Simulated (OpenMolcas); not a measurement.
**SiH (SMILES [SiH]): levels of theory compared**

We compute a comparison of 3 runs (ROHF/cc-pVDZ, UPBE/cc-pVDZ, UPBE0/cc-pVDZ) of SiH. 

The calculation is run with OpenMolcas 26.06.

**What is known from experiment.**

Silylidyne, SiH: measured properties of the free radical

All values refer to the gas-phase diatomic molecule and, apart from the plasma measurement, describe its ground state. All are taken from reference works.

Electronic spectroscopy gives the rotational constant of the X ²Π state, B_e = 7.500 cm⁻¹ [5]. For ²⁸SiH this constant corresponds to the compiled bond lengths, which are 1.520 Å [2] and 1.521 Å [3].

For the vibration, molecular spectroscopy gives a harmonic wavenumber ω_e of 2045 cm⁻¹ for ²⁸SiH [4], while another compilation has 2041.8 cm⁻¹ [2]. Both are harmonic constants, so they compare directly with a calculated harmonic frequency and not with an anharmonic fundamental.

Laser-induced fluorescence detects the radical in silane or disilane plasmas, where it is excited from X ²Π to A ²Δ at 413 nm [6]. This corresponds to a photon energy of about 3.0 eV.

The compiled dissociation energy D₀ is 3.06 eV [4]. It is counted from the lowest vibrational level, so a well depth calculated without zero-point energy should be larger by roughly 0.13 eV, which far exceeds the last digit quoted.

Compiled thermochemical data give an enthalpy of formation from the elements of 376.6 ± 8.4 kJ/mol at 298 K [1]. That uncertainty, nearly 0.1 eV, limits how closely the value can test a calculated energy.

Sources

[1] a printed reference work, on enthalpies of formation of free radicals
[2] a printed reference work, on ab initio calculations of small molecule properties
[3] a printed reference work, on bond force constants and lengths of diatomic molecules
[4] a printed reference work, on spectroscopic constants of diatomic molecules
[5] a printed reference work, on spectroscopic constants of diatomic molecules
[6] a printed reference work, on laser-induced fluorescence detection of plasma species

This is context; the session makes no direct comparison.

## 1. The structure to begin with

SiH: 2 atoms, total charge 0, spin state doublet. SMILES: `[SiH]`. The coordinates come from a PBE0-D4/def2-TZVP relaxation.

Bond lengths: Si1–H2 1.532 Å.

## 2. The energy at ROHF/cc-pVDZ (run 1)

struct.xyz reads:

```xyz
2

Si     0.000000     0.000000    -0.007580
H      0.000000     0.000000     1.524140
```

step1.inp reads:

```
&GATEWAY
BASLIB = $CurrDir
COORD = struct.xyz
BASIS = cc-pVDZ
GROUP = NoSym
&SEWARD
&SCF
UHF
SPIN = 2
PRORBITALS = 1 1
&RASSCF
FILEORB = $Project.UnaOrb
SPIN = 2
NACTEL = 1 0 0
INACTIVE = 7
RAS2 = 1
OUTORBITALS = Canonical
ORBLISTING = Nothing
```

The basis set cc-pVDZ is read from a file made from the Basis Set Exchange's data (not shown).

Run with:

```
export MOLCAS_MEM=1860
pymolcas step1.inp > step1.log
```

Output:

```text
--- Start Module: gateway ---
[...]
--- Stop Module: gateway /rc=_RC_ALL_IS_WELL_ ---
[...]
      Basis functions           23
[...]
--- Start Module: scf ---
[...]
       Convergence after  10 Iterations
[...]
::    Total SCF energy                               -289.4292097511
[...]
      Total spin, S                                     0.5079951622
[...]
--- Stop Module: scf /rc=_RC_ALL_IS_WELL_ ---
--- Start Module: rasscf ---
[...]
      Number of active orbitals                  1
[...]
      Spin quantum number                      0.5
[...]
      Active orbitals                            1
[...]
      Number of CSFs                             1
[...]
      Number of root(s) required                 1
[...]
      Convergence after  7 iterations
[...]
      printout of CI-coefficients larger than  0.05 for root  1
      energy=    -289.425062
      conf/sym  1     Coeff  Weight
             1  u   1.00000 1.00000
      Natural orbitals and occupation numbers for root  1
      sym 1:   1.000000
      ************************************************************************************************************************
      *                                                    Final results                                                     *
[...]
::    RASSCF root number  1 Total energy:   -289.42506221
[...]
      Total electronic charge=   15.000000
      Total            charge=   -0.000000
[...]
      Dipole Moment (debye):
      Origin of the operator (angstrom)=    0.0000    0.0000    0.0457
                   X= -6.7174E-13               Y= -1.5071E-13               Z=  2.5798E-01           Total=  2.5798E-01
      Quadrupole Moment (debye*angstrom):
[...]
--- Stop Module: rasscf /rc=_RC_ALL_IS_WELL_ ---
[...]
```

It took 2.3 s on 1 thread of Arm Neoverse V1, shared host; peak memory 0.37 GiB.

## 3. A single-point energy at UPBE/cc-pVDZ (run 2)

struct.xyz is that of step 2.

test.input reads:

```
&GATEWAY
BasLib=$CurrDir
Coord=struct.xyz
Basis=cc-pVDZ
Group=NoSym
&SEWARD
GridInput
Grid=UltraFine
End of Grid
&SCF
UHF
Spin=2
KSDFT=PBE
Thresholds=1e-10 1e-07 1e-07 1e-05
PrOrbitals=1 1
```

The basis set cc-pVDZ is read from a file made from the Basis Set Exchange's data (not shown).

Run with:

```
export MOLCAS_MEM=1860
pymolcas test.input > test.log
```

Output:

```text
--- Start Module: gateway ---
[...]
--- Stop Module: gateway /rc=_RC_ALL_IS_WELL_ ---
--- Start Module: seward ---
[...]
      Basis functions           23
--- Stop Module: seward /rc=_RC_ALL_IS_WELL_ ---
--- Start Module: scf ---
[...]
       Convergence after  10 Iterations
[...]
::    Total KS-DFT energy                            -289.8296222167
[...]
      Total spin, S                                     0.5020532061
[...]
      Total electronic charge=   15.000000
      Total            charge=   -0.000000
[...]
      Dipole Moment (debye):
      Origin of the operator (angstrom)=    0.0000    0.0000    0.0457
                   X= -1.8232E-15               Y=  1.8553E-15               Z=  2.2770E-01           Total=  2.2770E-01
      Quadrupole Moment (debye*angstrom):
[...]
--- Stop Module: scf /rc=_RC_ALL_IS_WELL_ ---
[...]
```

It took 3.9 s on 1 thread of Arm Neoverse V1, shared host; peak memory 0.37 GiB.

## 4. A single-point energy at UPBE0/cc-pVDZ (run 3)

struct.xyz is that of step 3.

test.input reads:

```
&gateway
  baslib = $CurrDir
  coord = struct.xyz
  basis = cc-pVDZ
  group = NoSym

&seward
  gridinput
  Grid=UltraFine
  End of Grid

&scf
  uhf
  spin = 2
  ksdft = PBE0
  thresholds = 1e-10 1e-07 1e-07 1e-05
  prorbitals = 1 1
```

The basis set cc-pVDZ is read from a file made from the Basis Set Exchange's data (not shown).

Run with:

```
export MOLCAS_MEM=1860
pymolcas test.input > test.log
```

Output:

```text
--- Start Module: gateway ---
[...]
--- Stop Module: gateway /rc=_RC_ALL_IS_WELL_ ---
--- Start Module: seward ---
[...]
      Basis functions           23
--- Stop Module: seward /rc=_RC_ALL_IS_WELL_ ---
--- Start Module: scf ---
[...]
       Convergence after  11 Iterations
[...]
::    Total KS-DFT energy                            -289.8585910959
[...]
      Total spin, S                                     0.5028091786
[...]
      Total electronic charge=   15.000000
      Total            charge=   -0.000000
[...]
      Dipole Moment (debye):
      Origin of the operator (angstrom)=    0.0000    0.0000    0.0457
                   X=  3.5138E-16               Y=  1.2219E-16               Z=  2.4196E-01           Total=  2.4196E-01
      Quadrupole Moment (debye*angstrom):
[...]
--- Stop Module: scf /rc=_RC_ALL_IS_WELL_ ---
[...]
```

Wall time 4.2 s (1 thread of Arm Neoverse V1, shared host); peak memory 0.37 GiB.

## 5. Overview of the runs

```tsv
run	level	integration grid	SCF convergence threshold	energy (Eh)	dipole moment (D)	wall time
1	ROHF/cc-pVDZ	–	–	-289.425062	0.26	2.3 s
2	UPBE/cc-pVDZ	UltraFine	1e-10	-289.829622	0.23	3.9 s
3	UPBE0/cc-pVDZ	UltraFine	1e-10	-289.858591	0.24	4.2 s
```

## 6. What came out

| quantity | value |
| --- | --- |
| run 3: total energy | -289.85859 Eh |
| run 3: dipole moment | 0.24 D |
| run 3: HOMO energy (highest over α and β) | -5.48 eV |
| run 3: LUMO energy (lowest over α and β) | -3.23 eV |
| run 3: ⟨S²⟩ | 0.756 |

The dipole moment runs from 0.23 D (UPBE/cc-pVDZ) to 0.26 D (ROHF/cc-pVDZ). Totals of different functionals can't be ranked against each other. All runs together took 10 s, the longest 4.2 s.
